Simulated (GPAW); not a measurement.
**CH2 (SMILES [CH2]): UHCTH407/dzp (scalar-relativistic datasets)**

Wanted: a geometry optimisation of CH2. The job is set up through an ASE script.

The calculation is run with GPAW 26.7.0.

11 further runs of the same task are left out: 2 for a known fault of the program, 2 that didn't finish, 7 set aside as unsound or not needed.

**What is known from experiment.**

Methylene has a triplet ground state, ³B₁, and a low-lying singlet, ¹A₁, which must be kept apart in any comparison. Compiled gas-phase enthalpies of formation are 392.9 kJ/mol at 0 K and 392 kJ/mol at 298 K [2], with a further standard value of 390.4 kJ/mol [3]. They fit the triplet, since the singlet lies roughly 40 kJ/mol higher. An old compiled value, 92.25 ± 1 kcal/mol at 0 K [1], is about 7 kJ/mol below the other 0 K value, a gap wider than its own uncertainty, and is doubtful. In a calculation that goes through atomisation, zero-point motion matters most: it makes the 0 K atomisation energy roughly 45 kJ/mol smaller than the static one. ZEKE photoelectron spectroscopy of the gas-phase radical gives an adiabatic ionisation energy of 10.3864 ± 0.0004 eV from the triplet ground state [5]. A compiled first ionisation energy of 10.396 eV [6] is higher by about 0.01 eV, far more than the ZEKE uncertainty. The compiled electron affinity is 0.652 ± 0.006 eV [4].

The compiled C–H length in the triplet is 1.078 Å [9] or, in an older value, 1.08 Å [8]; another compilation gives 1.085 Å for methylene without naming the state [7], which is somewhat too long for the triplet and should not be preferred. In the singlet the bond is longer, 1.111 Å [9]. The H–C–H angle separates the two states far more clearly. A spectroscopic value of 136° [10] fits the triplet, though it is an older figure and later work gives about 134°. For the singlet the compiled angles are 102.4° [8] and 103.2° [11]; the second is an old value, and later work supports the first. The triplet bends easily towards linearity, so vibrational averaging opens its angle beyond the equilibrium one. These compiled geometries serve to identify the state rather than as fine tests of a method.

Sources

[1] a printed reference work, on enthalpies of formation of small gas molecules
[2] a printed reference work, on gas-phase heats of formation of small molecules
[3] a printed reference work, on standard thermodynamic properties of chemical substances
[4] a printed reference work, on electron affinities of molecules and radicals
[5] a printed reference work, on photoelectron spectroscopy and thermochemistry of reactive organic molecules
[6] a printed reference work, on gas-phase proton affinities and ionisation energies
[7] a printed reference work, on fitting interatomic potentials for hydrocarbons
[8] a printed reference work, on diatomics-in-molecules potential energy surfaces of small hydrides
[9] a printed reference work, on equilibrium geometries of small main-group molecules
[10] a printed reference work, on molecular orbital theory and small molecule structures
[11] a printed reference work, on semiempirical molecular orbital calculations of molecular geometries

The runs below aren't set against these values.

### Step 1. Starting point

The species is CH2 (3 atoms), meant as a triplet with charge 0. As SMILES, `[CH2]`. All atoms were displaced at random from a relaxed shape. The run starts from this shape.

Bond lengths: C1–H2 1.090 Å, C1–H3 1.104 Å. Angles: H2–C1–H3 127.3°.

### Step 2. A geometry optimisation at UHCTH407/dzp (scalar-relativistic datasets)

File mol.xyz:

```xyz
3

C      0.222273    -0.329737     0.042380
H      0.550067     0.650409     0.389370
H     -0.755091    -0.590277    -0.399214
```

File relax.py:

```python
from ase.io import read, write
from ase.optimize import QuasiNewton
from gpaw import GPAW, setup_paths
from gpaw.atom.configurations import parameters
from gpaw.atom.generator import Generator

# Set up the molecule
atoms = read('mol.xyz')
atoms.center(vacuum=4.5)
atoms.set_initial_magnetic_moments([2.0, 0.0, 0.0])

# Generate the setups first
for symbol in ['C', 'H']:
    Generator(symbol, xcname='HCTH407', scalarrel=True, nofiles=True, txt=None).run(**parameters[symbol])
setup_paths.insert(0, '.')

# DFT calculator
calc = GPAW(mode='lcao',
            basis='dzp',
            h=0.18,
            xc='HCTH407',
            occupations={'name': 'fermi-dirac', 'width': 0.02, 'fixmagmom': True},
            maxiter=120,
            symmetry='off',
            txt='-')
atoms.calc = calc

opt = QuasiNewton(atoms, trajectory='mol.traj')
converged = opt.run(fmax=0.05, steps=40)
print('Converged:', converged)
print(f'Final energy            {atoms.get_potential_energy():.5f} eV')
print(f'r(H1-C0): {atoms.get_distance(1, 0):.4f} Ang')
print(f'r(H2-C0): {atoms.get_distance(2, 0):.4f} Ang')
write('relaxed.xyz', atoms)
```

On the command line:

```
$ python relax.py
```

What it wrote:

```text
[...]
Number of symmetries: 1
[...]
  Number of IBZ points: 1
[...]
basis functions: 23
Spin-components: 2 (collinear spins)
Bands:           6
[...]
  Valence electrons: 6.0
[...]
  Grid points: [56 56 56]
  Charge: 0.0  # |e|
[...]
    cutoffs:
[...]
occupation numbers:
  Fixed magnetic moment: 2.000
[...]
xc functional:
  name: HCTH407 with 2 nearest neighbor stencil
[...]
|iter     |     time |      energy | eigst |  dens |  magmom |
[...]
|iter:   1| 00:00:04 |  -11.518403 |      c|       |  +1.9936|
[...]
Converged in 10 steps
[...]
dipole moment: (-0.069627, 0.079285, -0.009601)  # |e|*Ang
Total magnetic moment: (0.000000, 0.000000, 1.999989)
[...]
Converged in 8 steps
[...]
Converged in 8 steps
[...]
Converged in 7 steps
[...]
Converged in 8 steps
[...]
|iter:   8| 00:01:12 |  -11.462059c|      c| -4.84c|  +2.0000|
Converged in 8 steps
[...]
Energy contributions relative to reference atoms: (reference = -1054.424395)
Energy contributions:
  Kinetic:          10.021971
  Coulomb:          -9.606682
  Zero:              0.073314
  External:          0.000000
  Xc:              -11.950661
  Entropy:          -0.000000
  Spinorbit:         0.000000
  ----------------------------
  Free energy:     -11.462059
  Extrapolated:    -11.462059
[...]
Total magnetic moment: (0.000000, 0.000000, 1.999990)
Local magnetic moments
|        x |        y |        z |
|----------|----------|----------|
| 0.000000 | 0.000000 | 0.677762 |  # C    0
| 0.000000 | 0.000000 | 0.000818 |  # H    1
| 0.000000 | 0.000000 | 0.000850 |  # H    2
Fermi levels: -2.075, -6.604
Eigenvalues  # (at kpt = [0.000, 0.000, 0.000])
| band index |      eig [eV] | occ [0-1] |      eig [eV] | occ [0-1] |
|------------|---------------|-----------|---------------|-----------|
|          0 |       -16.908 |     1.000 |       -14.651 |     1.000 |
|          1 |       -11.223 |     1.000 |       -10.263 |     1.000 |
|          2 |        -6.708 |     1.000 |        -3.868 |     0.000 |
|          3 |        -5.668 |     1.000 |        -3.067 |     0.000 |
|          4 |         1.788 |     0.000 |         2.087 |     0.000 |
|          5 |         3.647 |     0.000 |         4.047 |     0.000 |
Gap: 4.856 eV
Transition (v -> c):
[...]
Forces  # eV/Ang
|        x |        y |        z |
|----------|----------|----------|
|  0.01151 |  0.00756 |  0.02938 |  # C    0
| -0.00417 | -0.00647 | -0.00185 |  # H    1
| -0.02909 | -0.00939 | -0.01417 |  # H    2
Force computation time: 0.109  # s
BFGSLineSearch:    3[  6] hh:mm:ss      -11.462059       0.0337
Converged: True
Final energy            -11.46206 eV
r(H1-C0): 1.1022 Ang
r(H2-C0): 1.1011 Ang
```

It took 73 s on 1 thread of Arm Neoverse V1, shared host; peak memory 0.64 GiB.

Step by step:

```
step  energy from the first frame kept (eV)  largest force (eV/Å)
   0                                 0.0000                0.5334
   1                                -0.0043                0.3120
   2                                -0.0106                0.2061
   3                                -0.0120                0.0337
```

After the run. Bond lengths: C1–H2 1.102 Å, C1–H3 1.101 Å. Angles: H2–C1–H3 132.1°.

### Step 3. Summary of results

Level: UHCTH407/dzp (scalar-relativistic datasets).

```
                                              quantity        value
energy as printed (from the program's reference atoms)  -11.4621 eV
                                         dipole moment       0.49 D
                    HOMO energy (highest over α and β)     -5.67 eV
                     LUMO energy (lowest over α and β)     -3.87 eV
```

In words: At the final geometry: Bond lengths: C1–H2 1.102 Å, C1–H3 1.101 Å. Angles: H2–C1–H3 132.1°. The optimisation took 3 steps and changed the energy by -0.012 eV.
